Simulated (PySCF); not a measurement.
# PF3 (phosphorus trifluoride) at FCI/STO-3G

Aim: the vertical singlet–triplet gap of PF3 (phosphorus trifluoride) at FCI/STO-3G, from 2 runs. 

The calculation is run with PySCF 2.14.0.

13 further runs of the same task are left out: 4 that didn't finish, 9 set aside as unsound or not needed.

**What is known from experiment.**

These values describe the free PF₃ molecule in the gas phase, a pyramidal symmetric top, and all come from reference works. The rotational constant for the axes perpendicular to the symmetry axis (A = B) is 7819.9 MHz, compiled from rotational spectroscopy [5]. Another compilation gives 0.260847 cm⁻¹ [4], which on conversion agrees to about 0.1 MHz.

All four fundamentals appear in two compilations each. The symmetric stretch ν₁ (A₁) is put at 893.2 cm⁻¹ [2] and 892 cm⁻¹ [3], and the symmetric bend ν₂ (A₁) at 486.5 cm⁻¹ [2] and 487 cm⁻¹ [3]. The degenerate stretch ν₃ (E) is put at 858.4 cm⁻¹ [2] and 860 cm⁻¹ [1], and the degenerate bend ν₄ (E) at 345.6 cm⁻¹ [2] and 344 cm⁻¹ [1]. Within each pair the difference is below 2 cm⁻¹. Because these are observed fundamentals, harmonic wavenumbers calculated for the static molecule should lie higher, by roughly 10 cm⁻¹ for the stretches.

The dipole moment is given as 1.03 D [9] and 1.0 D [7]. For the geometry, one work gives a P–F length of 157 pm and an F–P–F angle of 97.7° [6]. Another gives a length of 1.56 Å, from gas electron diffraction or microwave work [8].

The first ionisation energy is 12.30 eV [13]. This matches the vertical energy usually reported for PF₃; the adiabatic energy is lower. The electron affinity is given as −1 eV [13], the negative sign meaning that the anion lies above the neutral molecule and a free electron.

The enthalpy of formation is less settled. The standard value for the gas is given as −958.4 kJ/mol [10], whereas other compilations have about −919 kJ/mol. A value of −944.8 kJ/mol, derived from the reaction of CaF₂ with PCl₃ [12], is 13.6 kJ/mol less negative than the first. An older value for the ideal gas, formed from the elements at 0 K, is −224.0 ± 0.9 kcal/mol [11]. Any comparison must use the same reference form of phosphorus, since red phosphorus lies below white by roughly 18 kJ/mol per mole of atoms.

Three geometric values are doubtful. A P–F length of 1.54 Å [7] is an old value and is short against the usual 1.57 Å. The accompanying F–P–F angle of 104° [7] is also old and is clearly too wide, the usual angle being about 97.8°. An angle of 96.9°, from gas electron diffraction or microwave work [8], is much closer but still slightly low, and later gas-phase work favours the larger angle.

Sources

[1] a printed reference work, on vibrational frequencies and rotational constants of small molecules
[2] a printed reference work, on vibrational frequencies of pyramidal inorganic molecules and ions
[3] a printed reference work, on rotational constants, vibrational frequencies and rotation barriers of molecules
[4] a printed reference work, on rotational constants and geometries of four-atomic molecules
[5] a printed reference work, on rotational energy levels of symmetric rotor molecules
[6] a printed reference work, on bonding and geometry of period 3 fluorides
[7] a printed reference work, on dipole moments and bond data of small molecules
[8] a printed reference work, on shapes of AB3 molecules and bond angles
[9] a printed reference work, on dielectric and dipole properties of inorganic substances
[10] a printed reference work, on standard thermodynamic properties of inorganic substances
[11] a printed reference work, on enthalpies of formation of small gas molecules
[12] a printed reference work, on thermochemistry and electrode potentials of phosphorus compounds
[13] a printed reference work, on absolute electronegativity and hardness of atoms and ligands

This is context; the session makes no direct comparison.

## Step 1: The molecule

PF3 has 4 atoms, charge 0, and is taken as a singlet. As SMILES, `FP(F)F`. The coordinates come from a PBE0-D4/def2-TZVP relaxation.

Bond lengths: F1–P2 1.572 Å, P2–F3 1.572 Å, P2–F4 1.572 Å. Angles: F1–P2–F3 97.6°, F1–P2–F4 97.6°, F3–P2–F4 97.6°.

## Step 2: A single-point energy at FCI/STO-3G

Contents of job.py:

```python
# FP(F)F
from pyscf import gto, mcscf
from pyscf import fci

system = gto.Mole()
system.atom = '''
F      1.576787    -1.253266     1.652565
P     -0.562194     0.594508     0.741340
F     -2.006700    -1.316194    -1.014594
F      0.992106     1.975142    -1.379500
'''
system.unit = 'bohr'
system.verbose = 3
system.max_memory = 1860
system.basis = 'sto-3g'
system.charge = 0
system.build()

calc0 = system.RHF()
calc0.conv_tol = 1e-10
calc0.kernel()
if not calc0.converged:
    calc0 = calc0.newton().run(calc0.mo_coeff, calc0.mo_occ)

cas = mcscf.CASCI(calc0, calc0.mo_coeff.shape[-1] - 8, (system.nelec[0] - 8, system.nelec[1] - 8))  # full CI above the frozen core
cas.fcisolver = fci.direct_spin0.FCI(system)  # even spin states alone
cas.kernel()
print('<S^2> = %.4f' % cas.fcisolver.spin_square(cas.ci, cas.ncas, cas.nelecas)[0])
etot = cas.e_tot
print('E(%s) = %.9f' % ('FCI', etot))
```

Run with:

```console
$ OMP_NUM_THREADS=1 python job.py
```

Log:

```text
converged SCF energy = -631.020713946121
CASCI E = -631.121075644803  E(CI) = -144.708064986449  S^2 = 0.0000000
<S^2> = 0.0000
E(FCI) = -631.121075645
```

Run time: 12 s. Hardware: 1 thread of Arm Neoverse V1, shared host; peak memory 0.19 GiB.

## Step 3: The triplet

Contents of input.xyz:

```xyz
4
F3P
F      0.834400    -0.663200     0.874500
P     -0.297500     0.314600     0.392300
F     -1.061900    -0.696500    -0.536900
F      0.525000     1.045200    -0.730000
```

Contents of job.py:

```python
from pyscf import gto, scf, mcscf

system = gto.M(
    atom='input.xyz',
    charge=0,
    spin=2,
    verbose=3,
    basis='sto-3g',
    max_memory=1860,
)

myscf = scf.ROHF(system)
myscf.conv_tol = 1e-10
myscf.kernel()
if not myscf.converged:
    myscf = myscf.newton().run(myscf.mo_coeff, myscf.mo_occ)

cas = mcscf.CASCI(myscf, myscf.mo_coeff.shape[-1] - 8, (system.nelec[0] - 8, system.nelec[1] - 8))  # full CI above the frozen core
cas.fix_spin_(ss=2.0)
cas.kernel()
energy = cas.e_tot
print('E(%s) = %.9f' % ('FCI', energy))
```

Run with:

```console
$ OMP_NUM_THREADS=1 python job.py
```

Log:

```text
converged SCF energy = -630.703221741507
CASCI E = -630.808705400747  E(CI) = -144.397878450392  S^2 = 2.0000000
E(FCI) = -630.808705401
```

Wall time 21 s (1 thread of Arm Neoverse V1, shared host); peak memory 0.17 GiB.

## Step 4: Outcome

Level: FCI/STO-3G, 8 core orbitals frozen.

| quantity | value |
| --- | --- |
| singlet: total energy | -631.12108 Eh |
| singlet: dipole moment (Hartree–Fock density) | 1.26 D |
| singlet: HOMO energy (Hartree–Fock orbitals) | -8.34 eV |
| singlet: LUMO energy (Hartree–Fock orbitals) | 11.85 eV |
| singlet: HOMO–LUMO gap (Hartree–Fock orbitals) | 20.19 eV |
| singlet: correlation energy (8 core orbitals frozen) | -100.4 mEh |
| triplet: total energy | -630.80871 Eh |
| triplet: dipole moment (Hartree–Fock density) | 1.54 D |
| triplet: correlation energy (8 core orbitals frozen) | -105.5 mEh |
| vertical energy of the triplet above the singlet | 8.500 eV |

At this shape the triplet lies 8.50 eV (820 kJ/mol) above the singlet. In a minimal basis such a difference can be off by several eV, whatever the method. Mulliken charges (singlet) of the mean-field density run from -0.31 on F1 to +0.94 on P2. Mulliken charges (triplet) of the mean-field density run from -0.30 on F1 to +0.77 on P2.
